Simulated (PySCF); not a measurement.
**GeCl2 (SMILES Cl[Ge]Cl) at SVWN5/aug-cc-pVDZ**

Aim: the energy change on altering one bond length of GeCl2 at SVWN5/aug-cc-pVDZ, from 2 runs. The job is set up through a Python script.

The results are computed with PySCF 2.14.0.

2 further runs of the same task are left out: 2 set aside as unsound or not needed.

**Experimental background.**

The values below come from reference works and concern the single bent molecule, in the gas except where a matrix is named.

Gas electron diffraction gives a Ge–Cl bond length of 2.183 Å and a Cl–Ge–Cl angle of 100.3° [2]. Both are thermal averages. Vibrational averaging makes the diffraction distance longer than the equilibrium distance r_e, by roughly 0.01 Å here, so it does not allow a direct test of r_e at the level of thousandths of an ångström.

For the ¹A₁ ground state in the gas, the symmetric stretch ν₁ is 391 cm⁻¹ and the bend ν₂ is 159 cm⁻¹ [3]. Raman spectra of the molecule isolated in solid N₂ at 5 K give ν₁ = 390 cm⁻¹ and ν₃ = 362 cm⁻¹ [4]. The ν₃ value thus belongs to a molecule perturbed by its host and is a looser guide to the free one.

The origin T₀₀ of the transition from ¹A₁ to the triplet ³B₁ lies at 22315.0 cm⁻¹ [3]. It connects vibrational ground levels, so its counterpart is an adiabatic singlet–triplet separation with zero-point energies included, not a vertical excitation.

The enthalpy of formation of the gas from the elements at 298 K is −171 ± 5 kJ/mol [1], which allows a check on energies only to within that margin.

Sources

[1] a printed reference work, on enthalpies of formation of free radicals
[2] a printed reference work, on gas-phase molecular structures, bond lengths and angles
[3] a printed reference work, on spectroscopy of triatomic heavy carbene analogs
[4] a printed reference work, on Raman vibrational frequencies of matrix-isolated small molecules

The runs below aren't set against these values.

## 1. The system as given

GeCl2: 3 atoms, total charge 0, spin state singlet. SMILES: `Cl[Ge]Cl`. The coordinates come from a PBE0-D4/def2-TZVP relaxation.

Bond lengths: Cl1–Ge2 2.182 Å, Ge2–Cl3 2.182 Å. Angles: Cl1–Ge2–Cl3 100.0°.

## 2. The energy at SVWN5/aug-cc-pVDZ

File run.py:

```python
from pyscf import gto, dft

system = gto.M(
    atom='''
Cl    -0.065420    -1.681680     0.422740
Ge    -0.421210     0.067170    -0.832020
Cl     0.486630     1.614500     0.409270
''',
    basis='aug-cc-pvdz',
    max_memory=1860,
    verbose=3,
    spin=0,
)

calc0 = dft.RKS(system, xc='svwn')
calc0.conv_tol = 1e-10
calc0.grids.level = 5
calc0.kernel()
if not calc0.converged:
    calc0 = calc0.newton().run(calc0.mo_coeff, calc0.mo_occ)

etot = calc0.e_tot
print('E(%s) = %.9f' % ('SVWN5', etot))
```

Run with:

```bash
$ OMP_NUM_THREADS=1 python run.py
```

What it wrote:

```text
converged SCF energy = -2991.36946818558
E(SVWN5) = -2991.369468186
```

Run time: 16 s. Hardware: 1 thread of AMD EPYC (Zen 3), shared host; peak memory 0.29 GiB.

## 3. The distorted shape

File job.py:

```python
from pyscf import gto, dft

mol = gto.M(
    atom='''
Cl     0.219208    -3.080741     1.426534
Ge    -0.421210     0.067170    -0.832020
Cl     0.486630     1.614500     0.409270
''',
    verbose=3,
    max_memory=1860,
    basis='aug-cc-pvdz',
    spin=0,
)

myscf = dft.RKS(mol)
myscf.xc = 'svwn'
myscf.grids.level = 5
myscf.conv_tol = 1e-10
myscf.kernel()
if not myscf.converged:
    myscf = myscf.newton().run(myscf.mo_coeff, myscf.mo_occ)

e_final = myscf.e_tot
print('Final energy', e_final)
```

Run with:

```bash
$ OMP_NUM_THREADS=1 python job.py
```

What it wrote:

```text
converged SCF energy = -2991.25308398604
Final energy -2991.253083986043
```

Run time: 32 s. Hardware: 1 thread of AMD EPYC (Zen 3), shared host; peak memory 0.29 GiB.

## 4. Results

Level: SVWN5/aug-cc-pVDZ.

| quantity | value |
| --- | --- |
| first shape: total energy | -2991.36947 Eh |
| first shape: dipole moment | 1.84 D |
| first shape: HOMO energy | -7.26 eV |
| first shape: LUMO energy | -4.10 eV |
| first shape: HOMO–LUMO gap | 3.16 eV |
| distorted shape: total energy | -2991.25308 Eh |
| distorted shape: dipole moment | 8.45 D |
| distorted shape: HOMO energy | -5.79 eV |
| distorted shape: LUMO energy | -5.63 eV |
| distorted shape: HOMO–LUMO gap | 0.16 eV |
| energy change with the Cl1–Ge2 bond stretched from 2.182 to 3.927 Å | 3.167 eV |

What this shows: One bond (distorted shape) is far stretched, which a spin-restricted single reference describes badly; a broken-symmetry solution may lie lower. With the Cl1–Ge2 bond stretched from 2.182 to 3.927 Å the energy rises by 3.17 eV (73 kcal/mol). The first shape isn't relaxed at this level, so the change isn't measured from a minimum. A restricted reference can't describe the breaking bond well at this length. Mulliken charges (first shape) run from -0.26 on Cl1 to +0.53 on Ge2; in a basis this large or diffuse they mean little. Mulliken charges (distorted shape) run from -0.47 on Cl1 to +0.65 on Ge2; in a basis this large or diffuse they mean little.
